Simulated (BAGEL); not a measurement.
**SiF4 (silicon tetrafluoride) at PBE0/6-311+G(d,p) (density fitting with qzvpp-jkfit)**

What is the energy change on altering one bond length of SiF4 (silicon tetrafluoride) at PBE0/6-311+G** (density fitting with qzvpp-jkfit)? 

Program for the calculation: BAGEL 1.2.2.

2 further runs of the same task are left out: 1 that didn't finish, 1 set aside as unsound or not needed. Runs told in other sessions of the task aren't counted.

**What is known from experiment.**

The values below come from reference works and describe gaseous, tetrahedral SiF₄. The standard enthalpy of formation from the elements is −1615.0 ± 0.8 kJ/mol [1], and a second compilation gives −1614.95 ± 0.85 kJ/mol at 298.15 K [3], which is the same figure before rounding. An older value of −370 kcal/mol at 298.15 K [2] is less negative by some 16 kcal/mol, far outside those uncertainties, and is best set aside. For the Si–F bond length, 155.5 pm [7] stands beside an average of 1.561 ± 0.003 Å [8]. The usual value is close to 1.55 Å, which favours the shorter length and makes the longer one doubtful at the level of its stated uncertainty. The symmetric stretch ν₁ (A₁) is put at 800.8 cm⁻¹ [5] and 800 cm⁻¹ [6], and the antisymmetric stretch ν₃ (F₂) at 1029.6 [5], 1031 [4] and 1031.8 cm⁻¹ [6]. Of the bends, ν₂ (E) is given as 264.2 [5] and 268 cm⁻¹ [6], and ν₄ (F₂) as 388.7 [5], 389.4 [6] and 391 cm⁻¹ [4]. The widest disagreement among these frequencies is thus the 4 cm⁻¹ in ν₂, a mode that is forbidden in the infrared.

Photoelectron spectroscopy of the gas gives a Si 2p binding energy of 111.5 eV [9]. In soft X-ray absorption, Rydberg series converge to limits at 110.8 and 111.4 eV [11]; their separation of 0.6 eV matches the familiar spin–orbit splitting of Si 2p, so that they probably mark the 2p₃/₂ and 2p₁/₂ thresholds. Whether the photoelectron value is read as the 2p₃/₂ line or as the statistically weighted mean of the doublet, it lies about half an electronvolt or more above the corresponding energy from the series limits. It is the better guide to the absolute energy, because a series limit depends on the assignment and extrapolation of the series, whereas the splitting is less affected. The average dipole polarizability of the ground state is 5.45 × 10⁻²⁴ cm³ [10]. This is well above the purely electronic polarizability, roughly 3.3 × 10⁻²⁴ cm³, and the excess probably reflects the vibrational contribution of the strongly polar F₂ modes. A calculation with fixed nuclei omits that contribution and would fall far below the tabulated value.

Sources

[1] a printed reference work, on standard thermodynamic data of inorganic substances
[2] a printed reference work, on heats and free energies of formation of inorganic compounds
[3] a printed reference work, on standard thermochemical values of elements and compounds
[4] a printed reference work, on vibrational frequencies and rotational constants of small molecules
[5] a printed reference work, on vibrational frequencies of tetrahedral halogeno compounds
[6] a printed reference work, on vibrational frequencies of small polyatomic molecules
[7] a printed reference work, on bonding and geometry of period 3 fluorides
[8] a printed reference work, on bond lengths and angles of inorganic molecules
[9] a printed reference work, on core-level binding energies from photoelectron spectroscopy
[10] a printed reference work, on average electric dipole polarizabilities of molecules
[11] a printed reference work, on synchrotron absorption and photoionization spectroscopy of molecules

The runs below aren't set against these values.

### Step 1. The structure to begin with

SiF4: 5 atoms, total charge 0, spin state singlet. As SMILES, `F[Si](F)(F)F`. The shape is that of a GFN2-xTB optimisation.

Bond lengths: Si1–F2 1.566 Å, Si1–F3 1.566 Å, Si1–F4 1.566 Å, Si1–F5 1.566 Å. Angles: F2–Si1–F3 109.3°, F2–Si1–F4 109.6°, F2–Si1–F5 109.5°, F3–Si1–F4 109.5°, F3–Si1–F5 109.5°, F4–Si1–F5 109.5°.

### Step 2. A single-point energy at PBE0/6-311+G(d,p) (density fitting with qzvpp-jkfit)

Input file input.json:

```json
{ "bagel" : [

{
  "title" : "molecule",
  "basis" : "6-311+gss.json",
  "df_basis" : "qzvpp-jkfit",
  "angstrom" : true,
  "geometry" : [
    { "atom" : "Si", "xyz" : [      -0.000700,       0.000340,      -0.000360 ] },
    { "atom" : "F", "xyz" : [       0.012160,      -0.018360,       1.565530 ] },
    { "atom" : "F", "xyz" : [       1.473030,       0.010450,      -0.529820 ] },
    { "atom" : "F", "xyz" : [      -0.745860,       1.282160,      -0.504010 ] },
    { "atom" : "F", "xyz" : [      -0.738620,      -1.274590,      -0.531350 ] }
  ]
},

{ "title" : "ks", "xc_func" : "pbe0" },

{ "title" : "print", "file" : "orbitals.molden", "orbitals" : true }

]}
```

The basis set 6-311+G** is read from a file made from the Basis Set Exchange's data (not shown).

On the command line:

```bash
$ BAGEL_NUM_THREADS=1 BAGEL input.json > input.out
```

Output:

```text
* using 1 threads per process

  ===============================================================
  ===============================================================

  *** Geometry ***

  { "atom" : "Si", "xyz" : [     -0.001323,      0.000643,     -0.000680 ] },
  { "atom" : "F", "xyz" : [      0.022979,     -0.034695,      2.958423 ] },
  { "atom" : "F", "xyz" : [      2.783623,      0.019748,     -1.001215 ] },
  { "atom" : "F", "xyz" : [     -1.409471,      2.422931,     -0.952441 ] },
  { "atom" : "F", "xyz" : [     -1.395790,     -2.408626,     -1.004106 ] },

  Number of auxiliary basis functions:      436

  Since a DF basis is specified, we compute 2- and 3-index integrals:
    o Being stored without compression. Storage requirement is 0.049 GB

  Number of basis functions:      118
  Number of electrons      :       50

    * METHOD: MOLECULE                             0.19

  *** Kohn-Sham DFT ***

    * Removing 8552 points whose weight is below 1.00e-10
    * Grid points: 65978

  === Nuclear Repulsion ===
   270.8876372071

       - DIIS with orbital gradients will be used.

  === KS iteration (pbe0 / 6-311+gss.json) ===
      0       -585.08305911          0.33052736           0.36
      1       -526.46031941          0.22917252           0.34
      2       -618.13426032          0.25946254           0.34
      3       -677.99119349          0.15975606           0.35
      4       -682.96963621          0.09452399           0.35
      5       -688.07911974          0.03116677           0.35
      6       -688.71153719          0.00874918           0.35
      7       -688.74311925          0.00197380           0.34
      8       -688.74468874          0.00031037           0.34
      9       -688.74471052          0.00019393           0.34
     10       -688.74472375          0.00000896           0.34
     11       -688.74472379          0.00000199           0.34
     12       -688.74472379          0.00000055           0.34
     13       -688.74472379          0.00000011           0.34
     14       -688.74472379          0.00000005           0.34
     15       -688.74472379          0.00000003           0.34
     16       -688.74472379          0.00000001           0.34
    * SCF iteration converged.

    * Permanent dipole moment:
           (    0.003384,    -0.001588,     0.001796) a.u.

    * METHOD: KS                                   6.12

    * METHOD: PRINT                                0.02

  ===============================================================
```

Run time: 6.6 s. Hardware: 1 thread of Arm Neoverse V2, shared host; peak memory 0.39 GiB.

### Step 3. The distorted shape at the same level

Input file calc.json:

```json
{ "bagel": [

{
  "title": "molecule",
  "basis": "6-311+gss.json",
  "df_basis": "qzvpp-jkfit",
  "angstrom": true,
  "geometry": [
    { "atom": "Si", "xyz": [   -0.221775,   -0.001177,    0.079065 ] },
    { "atom": "F", "xyz": [   -0.208915,   -0.019877,    1.644955 ] },
    { "atom": "F", "xyz": [    1.473030,    0.010450,   -0.529820 ] },
    { "atom": "F", "xyz": [   -0.966935,    1.280643,   -0.424585 ] },
    { "atom": "F", "xyz": [   -0.959695,   -1.276107,   -0.451925 ] }
  ]
},
{ "title": "ks", "xc_func": "pbe0" },
{ "title": "print", "file": "orbitals.molden", "orbitals": true }

]}
```

The basis set 6-311+G** is read from a file made from the Basis Set Exchange's data (not shown).

On the command line:

```bash
$ BAGEL_NUM_THREADS=1 BAGEL calc.json > calc.out
```

Output:

```text
* using 1 threads per process

  ===============================================================
  ===============================================================

  *** Geometry ***

  { "atom" : "Si", "xyz" : [     -0.419094,     -0.002224,      0.149411 ] },
  { "atom" : "F", "xyz" : [     -0.394792,     -0.037562,      3.108514 ] },
  { "atom" : "F", "xyz" : [      2.783623,      0.019748,     -1.001215 ] },
  { "atom" : "F", "xyz" : [     -1.827242,      2.420065,     -0.802349 ] },
  { "atom" : "F", "xyz" : [     -1.813561,     -2.411493,     -0.854014 ] },

  Number of auxiliary basis functions:      436

  Since a DF basis is specified, we compute 2- and 3-index integrals:
    o Being stored without compression. Storage requirement is 0.049 GB

  Number of basis functions:      118
  Number of electrons      :       50

    * METHOD: MOLECULE                             0.19

  *** Kohn-Sham DFT ***

    * Removing 8281 points whose weight is below 1.00e-10
    * Grid points: 66249

  === Nuclear Repulsion ===
   261.7674087953

       - DIIS with orbital gradients will be used.

  === KS iteration (pbe0 / 6-311+gss.json) ===
      0       -585.01459224          0.33031227           0.35
      1       -530.40804601          0.22317947           0.34
      2       -613.26254350          0.25188945           0.33
      3       -678.19475080          0.15128929           0.33
      4       -681.60012168          0.10556786           0.33
      5       -687.82939527          0.03598556           0.32
      6       -688.64083769          0.01263950           0.32
      7       -688.66139866          0.01279311           0.33
      8       -688.72095093          0.00086528           0.34
      9       -688.72131797          0.00018719           0.33
     10       -688.72133137          0.00004108           0.33
     11       -688.72133201          0.00001188           0.33
     12       -688.72133207          0.00000210           0.33
     13       -688.72133207          0.00000134           0.34
     14       -688.72133207          0.00000042           0.34
     15       -688.72133207          0.00000005           0.33
     16       -688.72133207          0.00000003           0.34
     17       -688.72133207          0.00000001           0.34
     18       -688.72133207          0.00000000           0.33
    * SCF iteration converged.

    * Permanent dipole moment:
           (    0.378644,     0.001015,    -0.133324) a.u.

    * METHOD: KS                                   6.62

    * METHOD: PRINT                                0.02

  ===============================================================
```

Run time: 7.2 s. Hardware: 1 thread of Arm Neoverse V2, shared host; peak memory 0.39 GiB.

### Step 4. What came out

At PBE0/6-311+G** (density fitting with qzvpp-jkfit):

| quantity | value |
| --- | --- |
| first shape: total energy | -688.74472 Eh |
| first shape: dipole moment | 0.01 D |
| first shape: HOMO energy | -12.96 eV |
| first shape: LUMO energy | -0.57 eV |
| first shape: HOMO–LUMO gap | 12.39 eV |
| distorted shape: total energy | -688.72133 Eh |
| distorted shape: dipole moment | 1.02 D |
| distorted shape: HOMO energy | -12.23 eV |
| distorted shape: LUMO energy | -1.27 eV |
| distorted shape: HOMO–LUMO gap | 10.96 eV |
| energy change with the Si1–F3 bond stretched from 1.566 to 1.801 Å | 0.637 eV |

**Reading.** With the Si1–F3 bond stretched from 1.566 to 1.801 Å the energy rises by 0.64 eV (14.7 kcal/mol). The first shape isn't relaxed at this level, so the change isn't measured from a minimum.
